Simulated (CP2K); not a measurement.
# KF (SMILES [F][K]) at PM6

What is the energy change on altering one bond length of KF at PM6? 

Program for the calculation: CP2K 2026.2.

10 further runs of the same task are left out: 8 that didn't finish, 2 set aside as unsound or not needed.

**Experimental background.**

Gaseous potassium fluoride: measured values for comparison with calculation

These values describe the free diatomic molecule KF, not the rock-salt solid, and all come from reference works.

The equilibrium bond length is 217.2 pm [3]. As an Re value, it can be set directly against the minimum of a computed potential curve.

The electric dipole moment is given as 28.68 × 10⁻³⁰ C m [3] and as 8.60 D [4]. The two are the same to the precision quoted, and they test how well a calculation describes charge transfer and polarisation of the ions.

The stretching frequency is 426.0 cm⁻¹ [3]. The source calls it a fundamental, but it is probably the harmonic constant ωe, which is the value to set against a harmonic calculation. The fundamental of this molecule lies lower than ωe by roughly 5 cm⁻¹.

For dissociation into neutral gaseous atoms, the bond energy at 298 K is 118.1 kcal/mol [1], a figure also given simply as the K–F bond energy [2]. A De of 490 kJ/mol, again to neutral atoms, lies about 4 kJ/mol lower after conversion [3]. A computed energy for separation into K⁺ and F⁻ is a different quantity.

The enthalpy of formation of the gas from the elements at 298.15 K is −77.2 kcal/mol [5]. This is an old compiled value, better suited to a consistency check than to a fine test of a thermochemical method.

Sources

[1] a printed reference work, on bond dissociation energies of gaseous molecules
[2] a printed reference work, on lone pairs, electronegativity and diatomic bond energies
[3] a printed reference work, on ionic bonding in gas-phase alkali halide molecules
[4] a printed reference work, on bond lengths and dipole moments of small molecules
[5] a printed reference work, on thermodynamic tables of gaseous halides and elements

The runs below aren't set against these values.

### Step 1. The system as given

KF has 2 atoms, charge 0, and is taken as a singlet. SMILES: `[F][K]`. The coordinates come from a PBE0-D4/def2-TZVP relaxation.

Bond lengths: F1–K2 2.188 Å.

### Step 2. A single-point energy at PM6

run.inp

```
&global
  project_name run
  run_type ENERGY
  print_level MEDIUM
&end global

&force_eval
  method QUICKSTEP
  &dft
    # Quickstep
    &qs
      method PM6
      eps_default 1.0E-10
      &se
        &coulomb
          cutoff [angstrom] 50
          rc_range [angstrom] 0
        &end coulomb
        &exchange
          cutoff [angstrom] 50
          rc_range [angstrom] 0
        &end exchange
      &end se
    &end qs
    &poisson
      periodic NONE
      poisson_solver ANALYTIC
    &end poisson
    # self-consistent field
    &scf
      scf_guess ATOMIC
      eps_scf 1.0E-06
      max_scf 100
      added_mos 4
      &diagonalization
        algorithm STANDARD
      &end diagonalization
      &mixing
        method DIRECT_P_MIXING
        alpha 0.4
      &end mixing
    &end scf
    &print
      &moments
        periodic F
        reference COM
        max_moment 1
      &end moments
      &mo ON
        energies T
        occupation_numbers T
        ndigits 6
        &each
          qs_scf 0
        &end each
        add_last NUMERIC
      &end mo
      &hirshfeld OFF
      &end hirshfeld
    &end print
  &end dft
  # atoms, cell and kinds
  &subsys
    &cell
      abc 9.9 8.7 8.9
      periodic NONE
    &end cell
    &coord
      F      0.946100    -0.362400     0.470400
      K     -0.916600     0.302200    -0.466300
    &end coord
    &topology
      &center_coordinates
      &end center_coordinates
    &end topology
  &end subsys
&end force_eval
```

On the command line:

```bash
$ OMP_NUM_THREADS=1 cp2k.psmp -i run.inp -o run.out
```

What it wrote:

```text
CP2K| version string:                                       CP2K version 2026.2
[...]
 GLOBAL| Method name                                                        CP2K
[...]
 GLOBAL| Run type                                                         ENERGY
[...]
                             - Atoms:                                          2
[...]
                             - Spherical basis functions:                      8
[...]
 Number of electrons:                                                          8
[...]
     1 P_Mix/Diag. 0.40E+00    0.0     0.24999128       -16.6729685256 -1.67E+01
[...]
    16 DIIS/Diag.  0.17E-06    0.0     0.00000019       -17.5246586848 -9.06E-13
  *** SCF run converged in    16 steps ***
  Core-core repulsion energy [eV]:                             29.65768094798632
  Core Hamiltonian energy [eV]:                              -861.58175670229264
  Two-electron integral energy [eV]:                          710.10772265306878
  Electronic energy [eV]:                                    -506.52789537575825
  Total energy [eV]:                                         -476.87021442777188
  Atomic reference energy [eV]:                               473.70669890339570
  Heat of formation [kcal/mol]:                               -72.95240684683709
[...]
 SE_DIPOLE| Moment [Debye]          7.72118835      -2.75487291       3.88277078
 SE_DIPOLE| Derivative [a.u.]       0.00000000       0.00000000       0.00000000
 ENERGY| Total FORCE_EVAL ( QS ) energy [hartree]            -17.524658684820068
[...]
```

Wall time 0.26 s (1 thread of Arm Neoverse V1, shared host).

### Step 3. The distorted shape at the same level

calc.inp

```
&GLOBAL
 PROJECT_NAME calc
 RUN_TYPE ENERGY
 PRINT_LEVEL MEDIUM
&END GLOBAL

&FORCE_EVAL
 METHOD QS
 &DFT
  # Quickstep
  &QS
   METHOD PM6
   EPS_DEFAULT 1.0E-10
   &SE
    &COULOMB
     CUTOFF [angstrom] 50
     RC_RANGE [angstrom] 0
    &END COULOMB
    &EXCHANGE
     CUTOFF [angstrom] 50
     RC_RANGE [angstrom] 0
    &END EXCHANGE
   &END SE
  &END QS
  &POISSON
   PERIODIC NONE
   POISSON_SOLVER ANALYTIC
  &END POISSON
  # self-consistent field
  &SCF
   SCF_GUESS ATOMIC
   EPS_SCF 1.0E-06
   MAX_SCF 100
   ADDED_MOS 4
   &DIAGONALIZATION
    ALGORITHM STANDARD
   &END DIAGONALIZATION
   &MIXING
    METHOD DIRECT_P_MIXING
    ALPHA 0.4
   &END MIXING
  &END SCF
  &PRINT
   &MOMENTS
    PERIODIC F
    REFERENCE COM
    MAX_MOMENT 1
   &END MOMENTS
   &MO ON
    ENERGIES T
    OCCUPATION_NUMBERS T
    NDIGITS 6
    &EACH
     QS_SCF 0
    &END EACH
    ADD_LAST NUMERIC
   &END MO
   &HIRSHFELD OFF
   &END HIRSHFELD
  &END PRINT
 &END DFT
 # structure
 &SUBSYS
  &CELL
   ABC 11.4 9.2 9.7
   PERIODIC NONE
  &END CELL
  &COORD
   F      2.436278    -0.894086     1.219769
   K     -0.916600     0.302200    -0.466300
  &END COORD
  &TOPOLOGY
   &CENTER_COORDINATES
   &END CENTER_COORDINATES
  &END TOPOLOGY
 &END SUBSYS
&END FORCE_EVAL
```

On the command line:

```bash
$ OMP_NUM_THREADS=1 cp2k.psmp -i calc.inp -o calc.out
```

What it wrote:

```text
CP2K| version string:                                       CP2K version 2026.2
[...]
 GLOBAL| Method name                                                        CP2K
[...]
 GLOBAL| Run type                                                         ENERGY
[...]
                             - Atoms:                                          2
[...]
                             - Spherical basis functions:                      8
[...]
 Number of electrons:                                                          8
[...]
     1 P_Mix/Diag. 0.40E+00    0.0     0.25000000       -16.7002136760 -1.67E+01
[...]
    17 DIIS/Diag.  0.45E-07    0.0     0.00000030       -17.4478618279 -3.19E-12
  *** SCF run converged in    17 steps ***
  Core-core repulsion energy [eV]:                             21.06869035261079
  Core Hamiltonian energy [eV]:                              -870.18312282254806
  Two-electron integral energy [eV]:                          748.66793358874975
  Electronic energy [eV]:                                    -495.84915602817313
  Total energy [eV]:                                         -474.78046567556243
  Atomic reference energy [eV]:                               473.70669890339570
  Heat of formation [kcal/mol]:                               -24.76165197171500
[...]
 SE_DIPOLE| Moment [Debye]         15.57719614      -5.55784662       7.83333826
 SE_DIPOLE| Derivative [a.u.]       0.00000000       0.00000000       0.00000000
 ENERGY| Total FORCE_EVAL ( QS ) energy [hartree]            -17.447861827915418
[...]
```

Run time: 0.26 s. Hardware: 1 thread of Arm Neoverse V1, shared host.

### Step 4. Summary of results

At PM6:

| quantity | value |
| --- | --- |
| first shape: total energy | -17.52466 Eh |
| first shape: dipole moment | 9.07 D |
| first shape: HOMO energy | -8.83 eV |
| first shape: LUMO energy | 0.52 eV |
| first shape: HOMO–LUMO gap | 9.35 eV |
| first shape: heat of formation | -73.0 kcal/mol |
| distorted shape: total energy | -17.44786 Eh |
| distorted shape: dipole moment | 18.30 D |
| distorted shape: HOMO energy | -6.67 eV |
| distorted shape: LUMO energy | -0.71 eV |
| distorted shape: HOMO–LUMO gap | 5.96 eV |
| distorted shape: heat of formation | -24.8 kcal/mol |
| energy change with the F1–K2 bond stretched from 2.188 to 3.939 Å | 2.090 eV |

In words: With the F1–K2 bond stretched from 2.188 to 3.939 Å the energy rises by 2.09 eV (48 kcal/mol). The first shape isn't relaxed at this level, so the change isn't measured from a minimum.
